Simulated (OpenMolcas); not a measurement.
# GeF2 (SMILES [F][Ge][F]): levels of theory compared

Aim: a comparison of 3 runs (MP2/cc-pVDZ, MP2/cc-pVTZ, RI-MP2/cc-pVQZ) of GeF2. 

The results are computed with OpenMolcas 26.06.

**What is known from experiment.**

Gas-phase and matrix data for the germanium difluoride molecule, GeF₂

All values here are compiled in reference works and describe the single GeF₂ molecule, not the solid difluoride. The structure is the best established part. Microwave spectroscopy of the gas gives an equilibrium Ge–F bond length of 1.7321 Å [3] and an equilibrium F–Ge–F angle of 97.17° [3] or 97.15° [4]. Being equilibrium parameters, they can be set directly beside a computed energy minimum. The electric dipole moment of the gas-phase molecule is 2.61 D [2].

The electronic origin T₀₀ of the lowest-lying ³B₁ state, measured from the ¹A₁ ground state by electronic spectroscopy of the gas, is 30582.7 cm⁻¹ [5]. It connects the vibrational ground levels of the two states and is neither a vertical excitation energy nor a difference between potential minima.

For the molecule held in a matrix, two sets of stretching wavenumbers are compiled. One places the symmetric stretch ν₁ at 692 cm⁻¹ and the antisymmetric stretch ν₃ at 663 cm⁻¹ [6]; the other has 685 and 655 cm⁻¹ [7]. The sets differ by 7 to 8 cm⁻¹, but in both the symmetric stretch is the higher of the two. The bend ν₂ is given as 263 cm⁻¹ [7], a value that may come from gas-phase work rather than from a matrix. Anharmonicity lowers the observed stretching fundamentals by roughly 1% relative to computed harmonic wavenumbers.

The enthalpy of formation of the gas from the elements at 298 K is −574 ± 20 kJ/mol [1]. An uncertainty of that size, about 0.2 eV per molecule, allows only a coarse check on computed energies.

Sources

[1] a printed reference work, on enthalpies of formation of free radicals
[2] a printed reference work, on electric dipole moments of small molecules
[3] a printed reference work, on gas-phase molecular structures, bond lengths and angles
[4] a printed reference work, on gas-phase structures of small inorganic molecules
[5] a printed reference work, on spectroscopy of triatomic heavy carbene analogs
[6] a printed reference work, on vibrational frequencies of triatomic metal halide molecules
[7] a printed reference work, on vibrational frequencies of triatomic metal halides

This is context; the session makes no direct comparison.

## Step 1: The molecule

GeF2: 3 atoms, total charge 0, spin state singlet. As SMILES, `[F][Ge][F]`. The shape is that of a PBE0-D4/def2-TZVP optimisation.

Bond lengths: F1–Ge2 1.745 Å, Ge2–F3 1.745 Å. Angles: F1–Ge2–F3 97.2°.

## Step 2: Energy and gradient at MP2/cc-pVDZ (run 1)

job.inp reads:

```
* F2Ge MP2
&gateway
baslib = $CurrDir
coord
3
bohr
F     -1.27726589    -2.08210024    -0.94013875
Ge     1.20470040    -0.55784715     0.60509031
F      0.05215644     2.51730417     0.31010406
basis = cc-pVDZ
group = NoSym
&seward
&scf
prorbitals = 0
&mbpt2
frozen = 11
grdt
&alaska
```

The basis set cc-pVDZ is read from a file made from the Basis Set Exchange's data (not shown).

Command:

```bash
export MOLCAS_MEM=1860
pymolcas job.inp > job.log
```

What it wrote:

```text
--- Start Module: gateway ---
[...]
--- Stop Module: gateway /rc=_RC_ALL_IS_WELL_ ---
[...]
      Basis functions           55
[...]
       Convergence after  10 Iterations
[...]
::    Total SCF energy                              -2274.2895690493
[...]
      Total spin, S                                     0.0000000000
[...]
      Total electronic charge=   50.000000
      Total            charge=   -0.000000
[...]
--- Start Module: mbpt2 ---
[...]
WARNING!
Default frozen orbitals as non valence orbitals is overwritten by user input.
Default values:  16
[...]
       Reference weight ( Cref**2 )         =        0.89443
::    Total MBPT2 energy                            -2274.7580981798
[...]
      Dipole Moment (debye):
      Origin of the operator (angstrom)=    0.3110   -0.1559    0.1549
                   X=  1.9306E+00               Y= -8.2403E-01               Z=  9.7749E-01           Total=  2.3156E+00
      Quadrupole Moment (debye*angstrom):
[...]
      Total MBPT2 calculations                           0.70      0.86
--- Stop Module: mbpt2 /rc=_RC_ALL_IS_WELL_ ---
--- Start Module: alaska ---
[...]
 *              Molecular gradients               *
 **************************************************
  Irreducible representation: a
 ------------------------------------------------------------------------------------------
                              X                       Y                       Z
 ------------------------------------------------------------------------------------------
  F1                7.75613050472401E-03    5.79594748775492E-03    4.94418356163884E-03
  GE2              -1.08152535155241E-02    4.59004160208920E-03   -5.47874041341956E-03
  F3                3.05912301069000E-03   -1.03859890898654E-02    5.34556851781165E-04
 ------------------------------------------------------------------------------------------
--- Stop Module: alaska /rc=_RC_ALL_IS_WELL_ ---
[...]
```

Wall time 4.5 s (1 thread of Arm Neoverse V1, shared host); peak memory 0.39 GiB.

## Step 3: Energy and forces at MP2/cc-pVTZ (run 2)

job.inp reads:

```
&GATEWAY
BASLIB=$CurrDir
COORD
3
bohr
F     -1.27726589    -2.08210024    -0.94013875
Ge     1.20470040    -0.55784715     0.60509031
F      0.05215644     2.51730417     0.31010406
BASIS=cc-pVTZ
GROUP=NoSym
&SEWARD
&SCF
PRORBITALS=0
&MBPT2
FROZEN=11
GRDT
&ALASKA
```

The basis set cc-pVTZ is read from a file made from the Basis Set Exchange's data (not shown).

Command:

```bash
export MOLCAS_MEM=1860
pymolcas job.inp > job.log
```

What it wrote:

```text
--- Start Module: gateway ---
[...]
--- Stop Module: gateway /rc=_RC_ALL_IS_WELL_ ---
[...]
      Basis functions          103
[...]
       Convergence after  11 Iterations
[...]
::    Total SCF energy                              -2274.4400282461
[...]
      Total spin, S                                     0.0000000000
[...]
      Total electronic charge=   50.000000
      Total            charge=   -0.000000
[...]
--- Start Module: mbpt2 ---
[...]
WARNING!
Default frozen orbitals as non valence orbitals is overwritten by user input.
Default values:  16
[...]
       Reference weight ( Cref**2 )         =        0.87094
::    Total MBPT2 energy                            -2275.1128177178
[...]
      Dipole Moment (debye):
      Origin of the operator (angstrom)=    0.3110   -0.1559    0.1549
                   X=  1.9518E+00               Y= -8.3309E-01               Z=  9.8821E-01           Total=  2.3410E+00
      Quadrupole Moment (debye*angstrom):
[...]
      Total MBPT2 calculations                           9.68     11.27
--- Stop Module: mbpt2 /rc=_RC_ALL_IS_WELL_ ---
[...]
--- Start Module: alaska ---
[...]
 *              Molecular gradients               *
 **************************************************
  Irreducible representation: a
 ------------------------------------------------------------------------------------------
                              X                       Y                       Z
 ------------------------------------------------------------------------------------------
  F1               -4.20354065805384E-03   -1.95137463019890E-03   -2.54666171375817E-03
  GE2               6.48910532853364E-03   -2.78980605752643E-03    3.28322148525473E-03
  F3               -2.28556467043717E-03    4.74118068770224E-03   -7.36559771488121E-04
 ------------------------------------------------------------------------------------------
--- Stop Module: alaska /rc=_RC_ALL_IS_WELL_ ---
[...]
```

Run time: 28 s. Hardware: 1 thread of Arm Neoverse V1, shared host; peak memory 0.58 GiB.

## Step 4: Energy and forces at RI-MP2/cc-pVQZ (RICD fitting) (run 3)

job.inp reads:

```
* F2Ge RI-MP2
>>> EXPORT MOLCAS_PRINT=2
&GATEWAY
BasLib=$CurrDir
Coord
3
bohr
F     -1.27726589    -2.08210024    -0.94013875
Ge     1.20470040    -0.55784715     0.60509031
F      0.05215644     2.51730417     0.31010406
Basis=cc-pVQZ
Group=NoSym
RICD
&SEWARD
&SCF
PrOrbitals=0
&MBPT2
Frozen=11
Grdt
&ALASKA
```

The basis set cc-pVQZ is read from a file made from the Basis Set Exchange's data (not shown).

Command:

```bash
export MOLCAS_MEM=1860
pymolcas job.inp > job.log
```

What it wrote:

```text
--- Start Module: gateway ---
[...]
--- Stop Module: gateway /rc=_RC_ALL_IS_WELL_ ---
[...]
      Basis functions          178
[...]
       Convergence after  11 Iterations
[...]
::    Total SCF energy                              -2274.4640166189
[...]
      Total spin, S                                     0.0000000000
[...]
      Total electronic charge=   50.000000
      Total            charge=   -0.000000
[...]
--- Start Module: mbpt2 ---
[...]
WARNING!
Default frozen orbitals as non valence orbitals is overwritten by user input.
Default values:  16
[...]
       Reference weight ( Cref**2 )         =        0.86081
::    Total MBPT2 energy                            -2275.2519193097
[...]
      Dipole Moment (debye):
      Origin of the operator (angstrom)=    0.3110   -0.1559    0.1549
                   X=  2.0619E+00               Y= -8.8008E-01               Z=  1.0440E+00           Total=  2.4731E+00
      Quadrupole Moment (debye*angstrom):
[...]
--- Stop Module: mbpt2 /rc=_RC_ALL_IS_WELL_ ---
[...]
--- Start Module: alaska ---
[...]
 *              Molecular gradients               *
 **************************************************
  Irreducible representation: a
 ------------------------------------------------------------------------------------------
                              X                       Y                       Z
 ------------------------------------------------------------------------------------------
  F1               -5.25730294005911E-03   -3.06577714393086E-03   -3.25489836878745E-03
  GE2               7.79114041198170E-03   -3.34262077579339E-03    3.94275740363526E-03
  F3               -2.53383747196878E-03    6.40839791956083E-03   -6.87859034910421E-04
 ------------------------------------------------------------------------------------------
--- Stop Module: alaska /rc=_RC_ALL_IS_WELL_ ---
[...]
```

It took 2.8 min on 1 thread of Arm Neoverse V1, shared host; peak memory 0.9 GiB.

## Step 5: All runs side by side

```
run                          level  integral approximation   energy (Eh)  dipole moment (D) of the reference  HOMO energy (eV)  LUMO energy (eV)  wall time
  1                    MP2/cc-pVDZ                    none  -2274.758098                                2.84            -11.71              0.54      4.5 s
  2                    MP2/cc-pVTZ                    none  -2275.112818                                2.65            -11.74              0.39       28 s
  3  RI-MP2/cc-pVQZ (RICD fitting)                    RICD  -2275.251919                                2.67            -11.77              0.25    2.8 min
```

## Step 6: Summary of results

| quantity | value |
| --- | --- |
| run 3: total energy | -2275.25192 Eh |
| run 3: dipole moment (mean-field density) | 2.67 D |
| run 3: HOMO energy (Hartree–Fock orbitals) | -11.77 eV |
| run 3: LUMO energy (Hartree–Fock orbitals) | 0.25 eV |
| run 3: HOMO–LUMO gap (Hartree–Fock orbitals) | 12.02 eV |
| run 3: correlation energy (11 core orbitals frozen) | -787.9 mEh |
| run 3: largest force on an atom | 0.481 eV/Å |

All runs together took 3.3 min, the longest 2.8 min.
